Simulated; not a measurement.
# CS (carbon monosulfide): CCSD/STO-3G

What is the vertical ionisation energy of CS (carbon monosulfide) at CCSD/STO-3G? 

The results are computed with an electronic-structure code.

52 further runs of the same task are left out: 14 that didn't finish, 38 set aside as unsound or not needed.

**What is known from experiment.**

Carbon monosulfide is a diatomic molecule, described here in the gas phase. The values are compiled ones from reference works.

The equilibrium distance between carbon and sulfur is given as 1.53 Å [5], and a second compilation puts the bond length at 1.5349 Å [7], which rounds to the same figure. The rotational constant of the vibrational ground state, B₀, is 0.817085 cm⁻¹ [9]. Zero-point vibration makes B₀ smaller, by roughly 0.4 %, than the constant Bₑ that follows from a calculated equilibrium bond length.

The electric dipole moment is listed as 1.958 D [4] and as 1.98 D [5], a difference of about 0.02 D.

For the first ionisation energy, one compilation gives 11.33 ± 0.01 eV [1] and another 11.71 eV [2]. The higher figure is an old one and lies well above the usual value of about 11.3 eV, so the lower is to be preferred. Electron spectroscopy gives a vertical ionisation energy of 11.4 eV for the outermost valence shell [3]; this refers to ionisation at the geometry of the neutral molecule, and is to be compared with a calculation in which the ion is not allowed to relax. The electron affinity is small, at 0.21 eV [6] or 0.20 eV [2].

The energy needed to break the molecule into its atoms is listed as 173.6 ± 3.5 kcal/mol [7], an old value; more recent work places it slightly lower. The proton affinity, which measures the energy released when the gaseous molecule takes up a proton, is 791.5 kJ/mol [8].

Sources

[1] a printed reference work, on ionization potentials of gas-phase molecules
[2] a printed reference work, on absolute electronegativity and hardness of atoms and ligands
[3] a printed reference work, on molecular photoionization in astrophysics and aeronomy
[4] a printed reference work, on electric dipole moments of small molecules
[5] a printed reference work, on bond lengths and dipole moments of small molecules
[6] a printed reference work, on molecular dipole moments, polarizabilities and electron affinities
[7] a printed reference work, on bond lengths and energies of heteronuclear diatomics
[8] a printed reference work, on gas-phase proton affinities of small molecules
[9] a printed reference work, on infrared, rotational and Raman spectroscopy of small molecules

This is context; the session makes no direct comparison.

### 1 Starting point

The species is CS (2 atoms), meant as a singlet with charge 0. SMILES: `[C-]#[S+]`. The bond length is the measured one.

Bond lengths: C1–S2 1.535 Å.

### 2 A single-point energy at CCSD/STO-3G

Contents of in.yaml:

```yaml
crystal:
  periodic: [false, false, false]
  atoms:
    - {symbol: C, position_ang: [0.000000, 0.000000, 0.000000]}
    - {symbol: S, position_ang: [0.000000, 0.000000, 1.534941]}
basis:
  gaussian:
    orbitals: STO-3G
correlation:
  method: ccsd
  frozen_orbitals: {C: 1, S: 5}
accuracy: high
scf:
  omitted_lower_state_checks: [cluster_reference, increment]
```

Command:

```bash
$ dft run in.yaml --threads 1 --pin off --max-ram 2610MiB --events-out events.jsonl --progress --plain --runs-dir runs
```

The program printed, cut to the lines that bear on the results:

```text
Warning: RAYON_NUM_THREADS=1 ignored (pool sized by the plan → 1); use --threads N
Functional definition: HF
  name "HF"
[...]
224 factors; integrals over basis functions are off by at most 6.4e-9 eV
[...]
mean field -11713.72091551 eV, -430.4713037998 hartree, gradient 2.9e-8 eV, S^2 0.000000; 0 other end points of the search recorded, 0 dependent functions left out
6 core orbitals not correlated: weight in the atoms' cores, before any rotation towards them, 1.000 or more for the frozen orbitals, at most 0.000 for the correlated occupied ones
reference -11713.72091551 eV, -430.4713037998 hartree; 5, 5 occupied and 3, 3 virtual orbitals, 224 factors
second order -3.34193441 eV of doubles, -0.00000000 eV of singles
cycle   1  -3.01834424 eV  change    3.2e-1 eV  update   1.4e-1
[...]
cycle  18  -3.36908012 eV  change  -7.4e-10 eV  update  6.8e-10
Total energy: -11717.08999563 eV, -430.5951152106 hartree
Checks for a lower state left out: cluster_reference, increment
```

Run time: 0.12 s. Hardware: 1 thread of Intel Xeon 6975P-C (Granite Rapids), shared host.

### 3 The doublet cation

Contents of molecule.yaml:

```yaml
crystal:
  periodic: [false, false, false]
  atoms:
    - {symbol: C, position_ang: [0.000000, 0.000000, 0.000000]}
    - {symbol: S, position_ang: [0.000000, 0.000000, 1.534941]}
basis:
  gaussian: {orbitals: STO-3G}
total_charge: 1
magnetization: {spin_polarized: true, initial_magnetization: 1}
correlation: {method: ccsd, frozen_orbitals: {C: 1, S: 5}}
accuracy: high
scf: {omitted_lower_state_checks: [cluster_reference, increment]}
```

Command:

```bash
$ dft run molecule.yaml --threads 1 --pin off --max-ram 2610MiB --events-out events.jsonl --progress --plain --runs-dir runs
```

The program printed, cut to the lines that bear on the results:

```text
Warning: RAYON_NUM_THREADS=1 ignored (pool sized by the plan → 1); use --threads N
Functional definition: HF
  name "HF"
[...]
224 factors; integrals over basis functions are off by at most 6.4e-9 eV
[...]
mean field -11707.03339537 eV, -430.2255419674 hartree, gradient 2.6e-8 eV, S^2 1.769857; 5 other end points of the search recorded, 0 dependent functions left out
6 core orbitals not correlated: weight in the atoms' cores, before any rotation towards them, 1.000 or more for the frozen orbitals, at most 0.000 for the correlated occupied ones
reference -11707.03339537 eV, -430.2255419674 hartree; 5, 4 occupied and 3, 4 virtual orbitals, 224 factors
second order -1.52517507 eV of doubles, -0.00000000 eV of singles
cycle   1  -1.75791984 eV  change   -2.3e-1 eV  update   1.0e-1
[...]
cycle  30  -3.01591501 eV  change   2.0e-10 eV  update  7.8e-11
Total energy: -11710.04931038 eV, -430.3363747999 hartree
Checks for a lower state left out: cluster_reference, increment
```

Wall time 0.24 s (1 thread of Intel Xeon 6975P-C (Granite Rapids), shared host).

### 4 What came out

Level: CCSD/STO-3G, 6 core orbitals frozen.

| quantity | value |
| --- | --- |
| singlet CS: total energy | -430.59512 Eh |
| singlet CS: correlation energy (6 core orbitals frozen) | -123.8 mEh |
| singlet CS: T1 diagnostic | 0.030 |
| doublet cation: total energy | -430.33637 Eh |
| doublet cation: correlation energy (6 core orbitals frozen) | -110.8 mEh |
| doublet cation: ⟨S²⟩ of the reference determinant | 1.770 |
| doublet cation: T1 diagnostic | 0.110 |
| vertical ionisation energy (to the doublet cation) | 7.041 eV |

**Reading.** Removing an electron at fixed nuclei costs 7.04 eV (679 kJ/mol). In a minimal basis such a difference can be off by several eV, whatever the method. The T1 diagnostic (singlet CS) of 0.030 is above the customary mark for such species, so a single reference may not serve. ⟨S²⟩ (doublet cation) is 1.77 where a pure doublet has 0.75: the reference is spin-contaminated. The T1 diagnostic (doublet cation) of 0.110 is above the customary mark for such species, so a single reference may not serve.
